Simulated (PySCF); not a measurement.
**NaF (SMILES [F][Na]) at 3 levels**

Wanted: a comparison of 3 runs (UHF-D4/cc-pV(D+d)Z, revPBE-D4/SBKJC) of NaF. Input form: a Python script.

The calculation is run with PySCF 2.14.0.

10 further runs of the same task are left out: 2 that didn't finish, 8 set aside as unsound or not needed.

**What is known from experiment.**

All values here are compiled ones from reference works and refer to the gas-phase monomer, not to the rock-salt crystal, where the Na–F distance is much longer, nor to the dimer Na₂F₂, which is also present in the vapour. They serve as general benchmarks rather than fine tests.

Structural measurements give the equilibrium Na–F distance, listed as 192.6 pm [2] and as 1.93 Å [1]; the second agrees with the first after rounding.

Vibrational spectroscopy gives a harmonic stretching wavenumber of 536 cm⁻¹ for the gas-phase molecule [7]. Another compilation has 536.1 cm⁻¹ and calls it the fundamental [2], but this too is most probably the harmonic constant. The distinction matters for a calculation, because anharmonicity places the fundamental of NaF below its harmonic wavenumber by roughly 7 cm⁻¹, far more than the last digit quoted.

Electrical measurements give the dipole moment, which is large, as expected for a strongly ionic molecule. The compiled magnitudes are 8.12 D [1] and 8.16 D [6], with a further entry of 27.22 × 10⁻³⁰ C m [2], which is equivalent to the higher of the two. The difference of 0.04 D, or about half a per cent, is probably not scatter: the lower value appears to refer to the equilibrium distance and the higher to the vibrational ground state.

Thermochemical data give the enthalpy of formation of the gas from the elements as −69.2 kcal/mol at 298.15 K [8]; this is an old compiled value. For the energy needed to break the bond, the tabulated figures are 113.9 kcal/mol [4], 114.5 kcal/mol [5] and 115 kcal/mol [3]. These three span 1.1 kcal/mol, or about one per cent of the bond energy.

Sources

[1] a printed reference work, on thermodynamic properties and molecular dipole moments tables
[2] a printed reference work, on ionic bonding in gas-phase alkali halide molecules
[3] a printed reference work, on lone pairs, electronegativity and diatomic bond energies
[4] a printed reference work, on bonding in heteronuclear diatomic molecules
[5] a printed reference work, on polar covalence and bond energies of gaseous halides
[6] a printed reference work, on bond lengths and dipole moments of small molecules
[7] a printed reference work, on vibrational frequencies versus valence and coordination number
[8] a printed reference work, on thermodynamic tables of gaseous halides and elements

The runs below aren't set against these values.

## 1. The system as given

The species is NaF (2 atoms), meant as a singlet with charge 0. SMILES: `[F][Na]`. The coordinates come from a PBE0-D4/def2-TZVP relaxation.

Bond lengths: F1–Na2 1.922 Å.

## 2. The energy at UHF-D4/cc-pV(D+d)Z (density fitting, ddCOSMO toluene) (run 1)

File input.py:

```python
from pyscf import gto, solvent

system = gto.Mole()
system.atom = '''
F
Na 1 1.922167
'''
system.verbose = 3
system.max_memory = 1860
system.basis = 'cc-pv(d+d)z'
system.spin = 0
system.build()

hf = system.UHF()
hf = hf.density_fit()
hf = hf.ddCOSMO()
hf.with_solvent.eps = 2.3741  # toluene
hf.disp = 'd4'
hf.kernel()

e_tot = hf.e_tot
print(f'total energy: {e_tot:.8f} hartree')
dip = hf.dip_moment()
pop, q = hf.mulliken_pop()
```

Command:

```sh
OMP_NUM_THREADS=1 python input.py
```

What it wrote:

```text
WARN: Even tempered Gaussians are generated as DF auxbasis for  Na F

converged SCF energy = -261.36550767029  <S^2> = 7.283063e-13  2S+1 = 1
total energy: -261.36550767 hartree
Dipole moment(X, Y, Z, Debye):  8.41510,  0.00000,  0.00000
 ** Mulliken pop       alpha | beta **
pop of  0 F 1s        1.00026 | 1.00026
pop of  0 F 2s        0.93428 | 0.93428
pop of  0 F 3s        0.03813 | 0.03813
pop of  0 F 2px       0.90294 | 0.90294
pop of  0 F 2py       0.89548 | 0.89548
pop of  0 F 2pz       0.89548 | 0.89548
pop of  0 F 3px       0.07119 | 0.07119
pop of  0 F 3py       0.06006 | 0.06006
pop of  0 F 3pz       0.06006 | 0.06006
pop of  0 F 3dxy      0.00004 | 0.00004
pop of  0 F 3dyz      0.00000 | 0.00000
pop of  0 F 3dz^2     0.00001 | 0.00001
pop of  0 F 3dxz      0.00004 | 0.00004
pop of  0 F 3dx2-y2    0.00003 | 0.00003
pop of  1 Na 1s        1.00000 | 1.00000
pop of  1 Na 2s        0.99978 | 0.99978
pop of  1 Na 3s        0.03924 | 0.03924
pop of  1 Na 4s       -0.01549 | -0.01549
pop of  1 Na 2px       0.99943 | 0.99943
pop of  1 Na 2py       0.99991 | 0.99991
pop of  1 Na 2pz       0.99991 | 0.99991
pop of  1 Na 3px       0.02038 | 0.02038
pop of  1 Na 3py       0.03379 | 0.03379
pop of  1 Na 3pz       0.03379 | 0.03379
pop of  1 Na 4px      -0.00175 | -0.00175
pop of  1 Na 4py      -0.01542 | -0.01542
pop of  1 Na 4pz      -0.01542 | -0.01542
pop of  1 Na 3dxy      0.00102 | 0.00102
pop of  1 Na 3dyz      0.00000 | 0.00000
pop of  1 Na 3dz^2     0.00097 | 0.00097
pop of  1 Na 3dxz      0.00102 | 0.00102
pop of  1 Na 3dx2-y2    0.00292 | 0.00292
pop of  1 Na 4dxy      0.02512 | 0.02512
pop of  1 Na 4dyz      0.00000 | 0.00000
pop of  1 Na 4dz^2     0.00192 | 0.00192
pop of  1 Na 4dxz      0.02512 | 0.02512
pop of  1 Na 4dx2-y2    0.00575 | 0.00575
In total            10.00000 | 10.00000
 ** Mulliken atomic charges   ( Nelec_alpha | Nelec_beta ) **
charge of  0F =     -0.71601  (     4.85801      4.85801 )
charge of  1Na =      0.71601  (     5.14199      5.14199 )
```

It took 1.6 s on 1 thread of Arm Neoverse V2, shared host; peak memory 0.18 GiB.

## 3. Energy and forces at revPBE-D4/SBKJC (core potential) (run 2)

File calc.py:

```python
import pyscf.grad
from pyscf import gto, dft

mol = gto.M(
    atom=[
    ('F', (-0.804100, 0.240100, -0.422400)),
    ('Na', (0.833600, -0.300300, 0.426500)),
],
    symmetry=True,
    spin=0,
    max_memory=1860,
    ecp={'F': 'sbkjc', 'Na': 'sbkjc'},
    verbose=4,
    basis='sbkjc',
)

ks = dft.RKS(mol, xc='revpbe')
ks.disp = 'd4'
ks.kernel()

e_tot = ks.e_tot
print('Final energy', e_tot)
grad = ks.Gradients().kernel()
```

Command:

```sh
OMP_NUM_THREADS=1 python calc.py
```

What it wrote:

```text
PySCF version 2.14.0

[INPUT] num. atoms = 2
[INPUT] num. electrons = 8
[INPUT] charge = 0
[INPUT] spin (= nelec alpha-beta = 2S) = 0
[INPUT] symmetry True subgroup None
[INPUT] Mole.unit = angstrom
[INPUT] Symbol           X                Y                Z      unit          X                Y                Z       unit  Magmom
[INPUT]  1 F     -0.804100000000   0.240100000000  -0.422400000000 AA   -1.519528776763   0.453723242508  -0.798220315016 Bohr   0.0
[INPUT]  2 Na     0.833600000000  -0.300300000000   0.426500000000 AA    1.575275697437  -0.567484755207   0.805968192127 Bohr   0.0

[... 72 lines left out ...]
converged SCF energy = -24.4176017225406
Final energy -24.41760172254057
[... 1 line left out ...]
******** <class 'pyscf.grad.rks.Gradients'> for <class 'pyscf.dft.rks_symm.SymAdaptedRKS'> ********
unit = Eh/Bohr
grid_response = False
Calc dispersion correction with DFTD4.
Parameters: xc=revpbe, atm=True
--------------- SymAdaptedRKS gradients ---------------
         x                y                z
0 F     0.0148746334    -0.0049082566     0.0077102499
1 Na    -0.0148597937     0.0049033599    -0.0077025578
----------------------------------------------
```

Run time: 0.99 s. Hardware: 1 thread of Arm Neoverse V2, shared host; peak memory 0.18 GiB.

## 4. Energy and forces at revPBE-D4/SBKJC (density fitting, core potential) (run 3)

File input.py:

```python
# [F][Na]
import pyscf.grad
from pyscf import gto, dft

mol = gto.M(
    atom=[
    ('F', (-0.804100, 0.240100, -0.422400)),
    ('Na', (0.833600, -0.300300, 0.426500)),
],
    symmetry=True,
    verbose=4,
    basis='sbkjc',
    ecp='sbkjc',
    max_memory=1860,
)

calc0 = dft.RKS(mol, xc='revpbe')
calc0 = calc0.density_fit()
calc0.disp = 'd4'
calc0.kernel()

e_final = calc0.e_tot
print('E = %.10f Eh' % e_final)
grad = calc0.Gradients().kernel()
```

Command:

```sh
OMP_NUM_THREADS=1 python input.py
```

What it wrote:

```text
PySCF version 2.14.0

[INPUT] num. atoms = 2
[INPUT] num. electrons = 8
[INPUT] charge = 0
[INPUT] spin (= nelec alpha-beta = 2S) = 0
[INPUT] symmetry True subgroup None
[INPUT] Mole.unit = angstrom
[INPUT] Symbol           X                Y                Z      unit          X                Y                Z       unit  Magmom
[INPUT]  1 F     -0.804100000000   0.240100000000  -0.422400000000 AA   -1.519528776763   0.453723242508  -0.798220315016 Bohr   0.0
[INPUT]  2 Na     0.833600000000  -0.300300000000   0.426500000000 AA    1.575275697437  -0.567484755207   0.805968192127 Bohr   0.0

[... 55 lines left out ...]
WARN: Even tempered Gaussians are generated as DF auxbasis for  F Na
[... 24 lines left out ...]
converged SCF energy = -24.4176771161656
[... 2 lines left out ...]
******** <class 'pyscf.df.grad.rks.Gradients'> for <class 'pyscf.df.df_jk.DFSymAdaptedRKS'> ********
unit = Eh/Bohr
grid_response = False
Calc dispersion correction with DFTD4.
Parameters: xc=revpbe, atm=True
--------------- DFSymAdaptedRKS gradients ---------------
         x                y                z
0 F     0.0148810018    -0.0049103581     0.0077135510
1 Na    -0.0148661601     0.0049054607    -0.0077058578
----------------------------------------------
```

Wall time 0.99 s (1 thread of Arm Neoverse V2, shared host); peak memory 0.18 GiB.

## 5. Overview of the runs

```
run                                                  level      task  integral approximation  energy (Eh)  dipole moment (D)  HOMO energy (eV)  LUMO energy (eV)  wall time
  1  UHF-D4/cc-pV(D+d)Z (density fitting, ddCOSMO toluene)    energy                    auto  -261.365508               8.42            -11.73              0.67      1.6 s
  2                       revPBE-D4/SBKJC (core potential)  gradient                    none   -24.417602               7.68             -4.44             -1.86     0.99 s
  3      revPBE-D4/SBKJC (density fitting, core potential)  gradient                    auto   -24.417677               7.68             -4.44             -1.86     0.99 s
```

## 6. Results

| quantity | value |
| --- | --- |
| run 3: total energy | -24.41768 Eh |
| run 3: dipole moment | 7.68 D |
| run 3: HOMO energy | -4.44 eV |
| run 3: LUMO energy | -1.86 eV |
| run 3: HOMO–LUMO gap | 2.58 eV |
| run 3: dispersion energy | -2.48 kJ/mol |
| run 3: largest force on an atom | 0.898 eV/Å |

**Reading.** The dipole moment (its size) runs from 7.68 D (revPBE-D4/SBKJC) to 8.42 D (UHF-D4/cc-pV(D+d)Z). The two ends differ in method and basis and solvent and core potential. The HOMO–LUMO gap runs from 2.58 eV (revPBE-D4/SBKJC) to 12.40 eV (UHF-D4/cc-pV(D+d)Z). Some runs of one species differ in core potentials or relativity; totals across that change don't compare. All runs together took 3.6 s, the longest 1.6 s.
